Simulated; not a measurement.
# SiC (6H silicon carbide): the structure under pressure, part 3 of 4

The task, for SiC (6H silicon carbide): follow the structure under pressure.

DFT r2SCAN, scalar-relativistic, plane waves, PAW. The steps go on from the part before.

### Step 4. Relaxing cell and atoms: 40 GPa

It takes the final geometry of step 3.

Contents of input.yaml:

```yaml
crystal:
  lattice:
    - [3.0019264992, 0.0, 0.0]
    - [-1.5009632496, 2.5997446086, 0.0]
    - [0.0, 0.0, 14.7262121276]
  atoms:
    - { symbol: Si, position: [0.0, 0.0, 3.5003e-06] }
    - { symbol: C, position: [0.0, 0.0, 0.1253043333] }
    - { symbol: Si, position: [0.3333333333, 0.6666666667, 0.1666644237] }
    - { symbol: C, position: [0.3333333333, 0.6666666667, 0.2916766879] }
    - { symbol: Si, position: [0.6666666667, 0.3333333333, 0.3331733798] }
    - { symbol: C, position: [0.6666666667, 0.3333333333, 0.4581776751] }
    - { symbol: Si, position: [0.0, 0.0, 0.5000035003] }
    - { symbol: C, position: [0.0, 0.0, 0.6253043333] }
    - { symbol: Si, position: [0.6666666667, 0.3333333333, 0.6666644237] }
    - { symbol: C, position: [0.6666666667, 0.3333333333, 0.7916766879] }
    - { symbol: Si, position: [0.3333333333, 0.6666666667, 0.8331733798] }
    - { symbol: C, position: [0.3333333333, 0.6666666667, 0.9581776751] }
scf:
  occupations: { method: fixed }
output:
  forces: true
  stress: true
  eigenvalues: true
hamiltonian:
  xc: r2scan
kpoints:
  mp_grid: { grid: [8, 8, 2] }
basis:
  ecutwfc: 600
relax:
  f_tol: 0.002
  max_steps: 60
  cell: { stress_tol: 0.05, p_target: 40.0 }
```

Run with:

```bash
> dft run input.yaml --threads 4 --pin off --max-ram 9216MiB --backend cpu --events-out ev --progress --plain --runs-dir out
```

Log:

```text
Warning: RAYON_NUM_THREADS=4 ignored (pool sized by the plan → 4); use --threads N
Engine: dft, x86_64-unknown-linux-gnu
Pseudopotentials: kind: paw
Pseudopotential: Si, paw, valence charge 4, recommended cutoff 500 eV (meta_gga), Si.paw
Pseudopotential: C, paw, valence charge 4, recommended cutoff 500 eV (meta_gga), C.paw
Functional definition: r2SCAN
  parameter k0 = 0.174
  parameter k1 = 0.065
  parameter a1 = 4.9479
  exchange = r2scan_x(k0 = k0, k1 = k1, a1 = a1)
  correlation = r2scan_c
Crystal: 12 atoms, lattice volume = 114.927 Å³
Basis set: ecut = 600 eV, 3749 PW (Γ), exchange–correlation on 96×96×480 points (64 copies of the dense FFT grid, shifted against one another)
Bands: 36, of which v1, the nominal top of the filled ones, is band 24 counted from 1 (23 counted from 0)
Symmetry: 12 space group operations
Space group: P63mc (ITA 186), of the structure as read, at distance tolerance 4.9e-5 Å
k-points: 20 of 128
Non-local potential: Si, projectors of the file, l = 0: 2, l = 1: 2, l = 2: 2
Non-local potential: C, projectors of the file, l = 0: 2, l = 1: 2, l = 2: 1
PAW form: soft (Blöchl's): semilocal exchange-correlation on the pseudo side does not see the compensation charge
PAW frozen core: Si, regenerated for the run's functional (the file was generated under x = pbe(κ = 0.804, μ = 0.2195149727645171), c = pbe(β = 0.06672455060314922))
PAW frozen core: C, regenerated for the run's functional (the file was generated under x = pbe(κ = 0.804, μ = 0.2195149727645171), c = pbe(β = 0.06672455060314922))
PAW one-centre angular grid: Si, 302 points (default); XC on 160 Gauss nodes
PAW one-centre angular grid: C, 302 points (default); XC on 239 of its mesh's 2573 points in the sphere
Initial density: superposition of atomic densities (neutral atoms: chi_scale 0, normalization atom), corrected by the library's trained network
Initial wavefunctions: pseudopotential atomic-orbital guess
Functional: x = r2scan, c = r2scan; τ floored in thin density (d = 2e-4 eV/Å³)
SCF iter   1: F=—  HF=-5347.168916 eV  |F-HF|=—  |Δ(HF+E_count)|=         —  Δρ=6.28e-3  dr2=3.50e-2  dr2_τ=1.46e0  ethr=1.77e-3  ⟨swp⟩=5.0  Hψ=3044  notcnv=0  defer=194
preconditioner: auto → none  [insulator: Δε(μ)=2.329 eV  Ē_g=13.423 eV  n_scr=10 (ndim 8)  ℏωp=24.0 eV  f_vac=0.000  ε∞_Penn≈4.2]
SCF iter   2: F=—  HF=-5347.480425 eV  |F-HF|=—  |Δ(HF+E_count)|=   3.12e-1  Δρ=4.36e-3  dr2=1.17e-2  dr2_τ=3.10e-4  ethr=7.29e-5  ⟨swp⟩=3.0  Hψ=1442  notcnv=0  defer=200
SCF iter   3: F=—  HF=-5347.482709 eV  |F-HF|=—  |Δ(HF+E_count)|=   2.28e-3  Δρ=1.29e-3  dr2=8.41e-3  dr2_τ=2.29e-4  ethr=2.43e-5  ⟨swp⟩=3.2  Hψ=1073  notcnv=0  defer=200
SCF iter   4: F=—  HF=-5347.481094 eV  |F-HF|=—  |Δ(HF+E_count)|=   1.62e-3  Δρ=5.58e-4  dr2=1.66e-3  dr2_τ=4.75e-5  ethr=1.75e-5  ⟨swp⟩=3.0  Hψ=975  notcnv=0  defer=200
SCF iter   5: F=—  HF=-5347.480744 eV  |F-HF|=—  |Δ(HF+E_count)|=   3.50e-4  Δρ=1.47e-4  dr2=7.83e-5  dr2_τ=1.24e-6  ethr=3.46e-6  ⟨swp⟩=2.0  Hψ=873  notcnv=0  defer=200
SCF iter   6: F=—  HF=-5347.480747 eV  |F-HF|=—  |Δ(HF+E_count)|=   2.58e-6  Δρ=4.22e-5  dr2=1.69e-6  dr2_τ=5.51e-8  ethr=1.63e-7  ⟨swp⟩=2.1  Hψ=945  notcnv=0  defer=163
SCF iter   7: F=—  HF=-5347.480747 eV  |F-HF|=—  |Δ(HF+E_count)|=   5.97e-7  Δρ=1.54e-5  dr2=7.11e-7  dr2_τ=1.36e-8  ethr=3.52e-9  ⟨swp⟩=2.2  Hψ=1016  notcnv=0  defer=163
SCF iter   8: F=-5347.480747 eV  HF=-5347.480747 eV  |F-HF|=2.47e-9  |Δ(HF+E_count)|=   1.19e-7  Δρ=7.40e-6  dr2=4.00e-8  dr2_τ=8.97e-10  ethr=2.08e-10  ⟨swp⟩=13.6  Hψ=4878  notcnv=0
SCF 1 converged in 8 iterations: F = -5347.480747 eV  dr2 = 4.00e-8
relax step   1: F+E_penalty+E_count = -5347.48074701 eV  Δ(F+E_penalty+E_count) = +0.000e0 eV  max|allowed force component| = 1.138e-3 eV/Å  Δτ_max = 0.0000 Å  P = +19.966 GPa  Ω = 114.927 Å³  (8 SCF iters, dr2 threshold 1.00e-7 eV, accepted)
Crystal: 12 atoms, lattice volume = 110.452 Å³
Basis set: ecut = 600 eV, 3641 PW (Γ), exchange–correlation on 96×96×480 points (64 copies of the dense FFT grid, shifted against one another)
Initial density: handed on by an earlier stage of this run
Initial wavefunctions: those handed on with the density
iter 1 solved again at ethr=2.77e-4 eV; its pass at ethr=3.10e-3 eV (dr2=1.33e-1 eV) is discarded
SCF iter   1: F=—  HF=-5346.749148 eV  |F-HF|=—  |Δ(HF+E_count)|=         —  Δρ=1.02e-2  dr2=1.34e-1  dr2_τ=4.23e-2  ethr=2.77e-4  ⟨swp⟩=1.0  Hψ=2652  notcnv=0  defer=171
preconditioner: auto → none  [insulator: Δε(μ)=2.453 eV  Ē_g=13.756 eV  n_scr=10 (ndim 8)  ℏωp=24.5 eV  f_vac=0.000  ε∞_Penn≈4.2]
SCF iter   2: F=—  HF=-5346.749471 eV  |F-HF|=—  |Δ(HF+E_count)|=   3.23e-4  Δρ=1.76e-3  dr2=2.63e-3  dr2_τ=2.77e-3  ethr=2.77e-4  ⟨swp⟩=2.0  Hψ=1082  notcnv=0  defer=199
SCF iter   3: F=—  HF=-5346.750646 eV  |F-HF|=—  |Δ(HF+E_count)|=   1.17e-3  Δρ=7.87e-4  dr2=5.36e-4  dr2_τ=2.01e-5  ethr=5.47e-6  ⟨swp⟩=3.0  Hψ=1040  notcnv=0  defer=200
SCF iter   4: F=—  HF=-5346.750783 eV  |F-HF|=—  |Δ(HF+E_count)|=   1.37e-4  Δρ=2.02e-4  dr2=1.76e-4  dr2_τ=3.60e-6  ethr=1.12e-6  ⟨swp⟩=2.3  Hψ=1014  notcnv=0  defer=200
SCF iter   5: F=—  HF=-5346.750741 eV  |F-HF|=—  |Δ(HF+E_count)|=   4.27e-5  Δρ=9.03e-5  dr2=5.81e-6  dr2_τ=3.46e-7  ethr=3.66e-7  ⟨swp⟩=2.0  Hψ=879  notcnv=0  defer=200
SCF iter   6: F=—  HF=-5346.750741 eV  |F-HF|=—  |Δ(HF+E_count)|=   6.48e-7  Δρ=4.18e-5  dr2=2.25e-6  dr2_τ=1.06e-7  ethr=2.50e-9  ⟨swp⟩=14.6  Hψ=5092  notcnv=0
SCF iter   7: F=-5346.750741 eV  HF=-5346.750741 eV  |F-HF|=1.15e-7  |Δ(HF+E_count)|=   5.15e-7  Δρ=1.22e-5  dr2=1.93e-7  dr2_τ=1.68e-9  ethr=2.50e-9  ⟨swp⟩=4.7  Hψ=2439  notcnv=0
SCF 2 converged in 7 iterations: F = -5346.750741 eV  dr2 = 1.93e-7
relax step   2: F+E_penalty+E_count = -5346.75074070 eV  Δ(F+E_penalty+E_count) = +7.300e-1 eV  max|allowed force component| = 1.143e-2 eV/Å  Δτ_max = 0.0002 Å  P = +32.803 GPa  Ω = 110.452 Å³  energy of the carried Pulay correction = +1.623e-3 eV  (7 SCF iters, dr2 threshold 1.20e-6 eV, accepted)
Crystal: 12 atoms, lattice volume = 108.092 Å³
Basis set: ecut = 600 eV, 3591 PW (Γ), exchange–correlation on 96×96×480 points (64 copies of the dense FFT grid, shifted against one another)
iter 1 solved again at ethr=9.23e-5 eV; its pass at ethr=3.10e-3 eV (dr2=4.43e-2 eV) is discarded
SCF iter   1: F=—  HF=-5346.212399 eV  |F-HF|=—  |Δ(HF+E_count)|=         —  Δρ=5.72e-3  dr2=4.06e-2  dr2_τ=1.30e-2  ethr=9.23e-5  ⟨swp⟩=1.1  Hψ=2320  notcnv=0  defer=196
preconditioner: auto → none  [insulator: Δε(μ)=2.421 eV  Ē_g=13.898 eV  n_scr=10 (ndim 8)  ℏωp=24.7 eV  f_vac=0.000  ε∞_Penn≈4.2]
SCF iter   2: F=—  HF=-5346.211943 eV  |F-HF|=—  |Δ(HF+E_count)|=   4.56e-4  Δρ=9.71e-4  dr2=8.21e-4  dr2_τ=7.69e-4  ethr=8.47e-5  ⟨swp⟩=2.0  Hψ=1076  notcnv=0  defer=200
SCF iter   3: F=—  HF=-5346.212326 eV  |F-HF|=—  |Δ(HF+E_count)|=   3.82e-4  Δρ=4.28e-4  dr2=1.48e-4  dr2_τ=5.96e-6  ethr=1.71e-6  ⟨swp⟩=3.0  Hψ=1007  notcnv=0  defer=200
SCF iter   4: F=—  HF=-5346.212369 eV  |F-HF|=—  |Δ(HF+E_count)|=   4.29e-5  Δρ=1.24e-4  dr2=7.23e-5  dr2_τ=1.36e-6  ethr=3.07e-7  ⟨swp⟩=2.3  Hψ=987  notcnv=0  defer=200
SCF iter   5: F=—  HF=-5346.212351 eV  |F-HF|=—  |Δ(HF+E_count)|=   1.76e-5  Δρ=4.80e-5  dr2=1.47e-6  dr2_τ=9.62e-8  ethr=1.51e-7  ⟨swp⟩=2.1  Hψ=874  notcnv=0  defer=200
SCF iter   6: F=-5346.212351 eV  HF=-5346.212351 eV  |F-HF|=2.92e-7  |Δ(HF+E_count)|=   2.80e-7  Δρ=2.01e-5  dr2=4.92e-7  dr2_τ=2.67e-8  ethr=2.50e-9  ⟨swp⟩=14.2  Hψ=4966  notcnv=0
SCF 3 converged in 6 iterations: F = -5346.212351 eV  dr2 = 4.92e-7
relax step   3: F+E_penalty+E_count = -5346.21235095 eV  Δ(F+E_penalty+E_count) = +5.384e-1 eV  max|allowed force component| = 4.547e-3 eV/Å  Δτ_max = 0.0005 Å  P = +40.550 GPa  Ω = 108.092 Å³  energy of the carried Pulay correction = +2.524e-3 eV  (6 SCF iters, dr2 threshold 1.20e-6 eV, accepted)
Crystal: 12 atoms, lattice volume = 108.256 Å³
iter 1 solved again at ethr=4.25e-7 eV; its pass at ethr=3.10e-3 eV (dr2=2.04e-4 eV) is discarded
SCF iter   1: F=—  HF=-5346.253531 eV  |F-HF|=—  |Δ(HF+E_count)|=         —  Δρ=3.87e-4  dr2=1.87e-4  dr2_τ=6.39e-5  ethr=4.25e-7  ⟨swp⟩=1.1  Hψ=2257  notcnv=0  defer=152
preconditioner: auto → none  [insulator: Δε(μ)=2.376 eV  Ē_g=13.848 eV  n_scr=10 (ndim 8)  ℏωp=24.7 eV  f_vac=0.000  ε∞_Penn≈4.2]
SCF iter   2: F=—  HF=-5346.253531 eV  |F-HF|=—  |Δ(HF+E_count)|=   4.30e-7  Δρ=6.71e-5  dr2=4.02e-6  dr2_τ=3.43e-6  ethr=3.89e-7  ⟨swp⟩=2.0  Hψ=1035  notcnv=0  defer=153
SCF iter   3: F=-5346.253532 eV  HF=-5346.253532 eV  |F-HF|=9.53e-9  |Δ(HF+E_count)|=   1.44e-6  Δρ=2.90e-5  dr2=7.09e-7  dr2_τ=2.85e-8  ethr=1.81e-9  ⟨swp⟩=10.1  Hψ=4258  notcnv=0
SCF 4 converged in 3 iterations: F = -5346.253532 eV  dr2 = 7.09e-7
relax step   4: F+E_penalty+E_count = -5346.25353225 eV  Δ(F+E_penalty+E_count) = -4.118e-2 eV  max|allowed force component| = 1.765e-3 eV/Å  Δτ_max = 0.0000 Å  P = +39.989 GPa  Ω = 108.256 Å³  energy of the carried Pulay correction = +2.461e-3 eV  (3 SCF iters, dr2 threshold 8.68e-7 eV, accepted)
Initial wavefunctions: pseudopotential atomic-orbital guess (no wavefunctions were taken with the density)
iter 1 solved again at ethr=1.10e-7 eV; its pass at ethr=3.10e-3 eV (dr2=5.26e-5 eV) is discarded
SCF iter   1: F=—  HF=-5346.251080 eV  |F-HF|=—  |Δ(HF+E_count)|=         —  Δρ=1.02e-4  dr2=1.57e-6  dr2_τ=6.44e-6  ethr=1.10e-7  ⟨swp⟩=4.0  Hψ=4952  notcnv=0  defer=200
preconditioner: auto → none  [insulator: Δε(μ)=2.379 eV  Ē_g=13.891 eV  n_scr=10 (ndim 8)  ℏωp=24.7 eV  f_vac=0.000  ε∞_Penn≈4.2]
SCF iter   2: F=—  HF=-5346.251110 eV  |F-HF|=—  |Δ(HF+E_count)|=   3.01e-5  Δρ=5.17e-5  dr2=4.08e-7  dr2_τ=2.81e-7  ethr=3.28e-9  ⟨swp⟩=2.1  Hψ=1016  notcnv=0  defer=195
SCF iter   3: F=—  HF=-5346.251112 eV  |F-HF|=—  |Δ(HF+E_count)|=   2.34e-6  Δρ=1.25e-5  dr2=6.38e-7  dr2_τ=1.63e-8  ethr=8.50e-10  ⟨swp⟩=2.0  Hψ=1055  notcnv=0  defer=195
SCF iter   4: F=—  HF=-5346.251112 eV  |F-HF|=—  |Δ(HF+E_count)|=   1.13e-7  Δρ=2.47e-6  dr2=8.52e-10  dr2_τ=6.70e-10  ethr=8.50e-10  ⟨swp⟩=2.0  Hψ=880  notcnv=0  defer=195
SCF iter   5: F=-5346.251112 eV  HF=-5346.251112 eV  |F-HF|=5.48e-10  |Δ(HF+E_count)|=   7.19e-9  Δρ=8.12e-7  dr2=1.14e-10  dr2_τ=8.63e-11  ethr=1.00e-12  ⟨swp⟩=15.6  Hψ=5118  notcnv=0
SCF 5 converged in 5 iterations: F = -5346.251112 eV  dr2 = 1.14e-10
relax step   5: F+E_penalty+E_count = -5346.25111225 eV  Δ(F+E_penalty+E_count) = +2.420e-3 eV  max|allowed force component| = 1.668e-3 eV/Å  Δτ_max = 0.0000 Å  P = +39.987 GPa  Ω = 108.256 Å³  stress off target by 1.45e-2 GPa  SCF on the basis re-selected at this cell (its energy is not comparable with the rows above)  (5 SCF iters)
basis re-selected at this cell: Δ(F+E_penalty+E_count) = +2.420e-3 eV, ΔP = -0.002 GPa vs the last step (what re-selecting the basis moved, of the pressure what is left beyond the Pulay correction that the steps carried, after the strain that the cell walked since its last selection, with what the two solves' SCF thresholds leave and, on support functions, any second-order correction that the steps lacked; it is no measure of the basis error at this ecutwfc). This SCF's stress stands 1.45e-2 GPa from its target on what of the cell is left free (relax.cell.stress_tol is 5.00e-2 GPa) and its largest allowed force component is 1.67e-3 eV/Å (relax.f_tol is 2.00e-3 eV/Å): within both
SCF converged after 5 iterations
Free energy (F): -5346.251112 eV
Harris-Foulkes:  -5346.251112 eV  (|F-HF|=5.48e-10)
Internal energy: -5346.251112 eV  (E = F + TS)
E sigma→0 (E₀):  -5346.251112 eV
Fermi energy:    11.216388 eV
--- Per-component energies (eV) ---
  E_band       = 221.695776
  E_kinetic    = 864.695776
  E_local      = -575.777734  (includes V_loc(G=0)·N_el)
  E_nonlocal   = 314.610346
  E_hartree    = 188.594420
  E_xc         = -624.275793
  E_vxc        = -733.979121  (∫ρ·V_xc dr)
  E_paw        = -3725.817187  (= ΣΔE_a)
  E_vpaw       = -59.288721  (= ΣTr[D̂ρ^β])
  E_aug_tail   = 0.000018  (compensation charges beyond the density's cutoff)
  E_vtau       = 34.246348  (kinetic-family band-sum trace: ∫τ·v_τ [+ j·A + Jᵃ·Aᵃ] dr)
  E_ewald      = -1787.673718
  E_core_change = -0.607240  (= ΣΔE_core)
  E_smearing   = -0.000000  (= −TS)
  E_closure    = -0.000000  (closes the sum)
  Σ components = -5346.251112   (vs F -5346.251112, Δ=0.00e0)
--- Forces (eV/Å), atoms counted from 1 ---
  atom   1  Si     0.00000000    -0.00000000    -0.00138929
  atom   2  C      0.00000000     0.00000000     0.00157701
  atom   3  Si     0.00000000     0.00000000    -0.00166673
  atom   4  C      0.00000000    -0.00000000     0.00151452
  atom   5  Si    -0.00000000     0.00000000    -0.00132218
  atom   6  C      0.00000000    -0.00000000     0.00129383
  atom   7  Si     0.00000000     0.00000000    -0.00138929
  atom   8  C     -0.00000000    -0.00000000     0.00157701
  atom   9  Si     0.00000000    -0.00000000    -0.00166673
  atom  10  C      0.00000000     0.00000000     0.00151452
  atom  11  Si    -0.00000000    -0.00000000    -0.00132218
  atom  12  C      0.00000000     0.00000000     0.00129383
  max |Σ_I F_I| component: 1.43e-5 eV/Å
--- Stress (GPa, compression-positive) ---
       39.985531      -0.000000       0.000000
        0.000000      39.985531      -0.000000
        0.000000      -0.000000      39.990022
  P = ⅓ Tr σ = 39.9870 GPa (399.870 kbar)
--- Band table (eV; the first three rows and the last of 20) ---
  k-point 0: bands = ["-6.1572", "-5.5577", "-5.5117", "-3.7820", "-3.7492", "-1.9847", "1.5442", "4.2713", "4.3192", "8.5865", "8.6233", "9.9762", "9.9762", "10.1732", "10.1732", "10.3084", "10.3084", "10.8053", "10.8053", "10.8968", "10.8968", "11.1864", "11.2164", "11.2164", "18.2648", "18.4202", "18.8892", "19.3731", "19.4486", "19.4486", "19.7612", "19.7612", "19.7620", "19.7685", "20.1241", "20.1241"]
  k-point 1: bands = ["-6.0007", "-6.0007", "-4.7756", "-4.7756", "-2.6400", "-2.6400", "2.4465", "2.4465", "6.4417", "6.4417", "10.0401", "10.0401", "10.0401", "10.0401", "10.4133", "10.4133", "10.5332", "10.5332", "10.5332", "10.5332", "11.1148", "11.1148", "11.1148", "11.1148", "18.3277", "18.3277", "19.1033", "19.1033", "19.5556", "19.5556", "19.5556", "19.5556", "19.9519", "19.9519", "20.2230", "20.2230"]
  k-point 2: bands = ["-5.8452", "-5.2505", "-5.2034", "-3.4909", "-3.4577", "-1.7283", "1.8413", "4.4767", "4.5262", "8.3268", "8.4324", "8.5001", "8.9500", "9.0263", "9.4160", "9.7308", "9.8120", "9.8352", "9.9100", "10.2861", "10.5741", "10.6291", "11.0091", "11.1056", "17.6458", "18.0964", "18.2030", "18.9115", "19.3490", "19.6633", "19.8792", "20.2339", "20.2379", "20.2595", "20.2999", "20.5029"]
  k-point 19: bands = ["-1.3147", "-1.3147", "-0.9194", "-0.9194", "-0.4927", "-0.4927", "2.6568", "2.6568", "3.3997", "3.3997", "3.7927", "3.7927", "4.9057", "4.9057", "5.3858", "5.3858", "6.4362", "6.4362", "7.5066", "7.5066", "8.2523", "8.2523", "9.0183", "9.0183", "15.3988", "15.3988", "16.2384", "16.2384", "18.1476", "18.1476", "19.4778", "19.4778", "20.9347", "20.9347", "21.8353", "21.8353"]
--- Relaxed structure (4 steps of the walk, 4 accepted, 1 SCFs on fresh bases) ---
  F+E_penalty+E_count = -5346.25111225 eV   max|allowed force component| = 1.668e-3 eV/Å   (the final SCF, on the basis selected at the relaxed cell)
  cell:  # Å, volume = 108.2564 Å³
    - [2.943023293080318, 0.0, 3.171042101643559e-34]
    - [-1.471511646540159, 2.5487329357368904, -1.5855210508217794e-34]
    - [1.555582345763835e-33, 0.0, 14.432303772301822]
  atoms:
    - { symbol: Si, position: [-5.009827533609444e-34, -8.344458463187398e-34, 3.1261784928752344e-5] }
    - { symbol: C, position: [-7.165247427529998e-33, -1.476176887439576e-32, 0.12530415989234808] }
    - { symbol: Si, position: [0.33333333333333337, 0.6666666666666667, 0.16662968833678624] }
    - { symbol: C, position: [0.33333333333333337, 0.6666666666666667, 0.29167241742210875] }
    - { symbol: Si, position: [0.6666666666666667, 0.33333333333333337, 0.33316245050470433] }
    - { symbol: C, position: [0.6666666666666667, 0.33333333333333337, 0.4582000221591239] }
    - { symbol: Si, position: [1.3981945588702685e-33, 1.3386116474237741e-33, 0.5000312617849287] }
    - { symbol: C, position: [6.389895135608227e-33, 1.2006348434887023e-32, 0.6253041598923481] }
    - { symbol: Si, position: [0.6666666666666667, 0.33333333333333337, 0.6666296883367863] }
    - { symbol: C, position: [0.6666666666666667, 0.33333333333333337, 0.7916724174221088] }
    - { symbol: Si, position: [0.33333333333333337, 0.6666666666666667, 0.8331624505047043] }
    - { symbol: C, position: [0.33333333333333337, 0.6666666666666667, 0.9582000221591239] }
```

Wall time 25 s (4 threads of Intel Xeon Platinum 8259CL at 2.50GHz (Skylake/Cascade Lake), shared host); peak memory 0.78 GiB.

The steps of the relaxation:

| step | E - E(step 1) (eV/cell) | largest force component (eV/Å) | pressure (GPa) | volume (Å³) |
| --- | --- | --- | --- | --- |
| 1 | 0.0000 | 0.0011 | 19.97 | 114.93 |
| 2 | 0.7300 | 0.0114 | 32.80 | 110.45 |
| 3 | 1.2684 | 0.0045 | 40.55 | 108.09 |
| 4 | 1.2272 | 0.0018 | 39.99 | 108.26 |
| 5 | 1.2296 | 0.0017 | 39.99 | 108.26 |

Step 1 is the start. Step 5 repeats the geometry before it on a plane-wave basis chosen anew for that cell, so its energy need not be comparable with the rows above.

«Before» is this run's own start.

|  | before | after | change |
| --- | --- | --- | --- |
| a (Å) | 3.002 | 2.943 | -2.0 % |
| b (Å) | 3.002 | 2.943 | -2.0 % |
| c (Å) | 14.726 | 14.432 | -2.0 % |
| volume (Å³/atom) | 9.58 | 9.02 | -5.8 % |
| shortest distance (Å) | 1.837 | 1.801 | -2.0 % |
| space group (0.01 Å) | P6_3mc | P6_3mc | same |

The run keeps the 12 symmetry operations of the start, so it could not have lowered the symmetry.

[end of part 3 of 4]
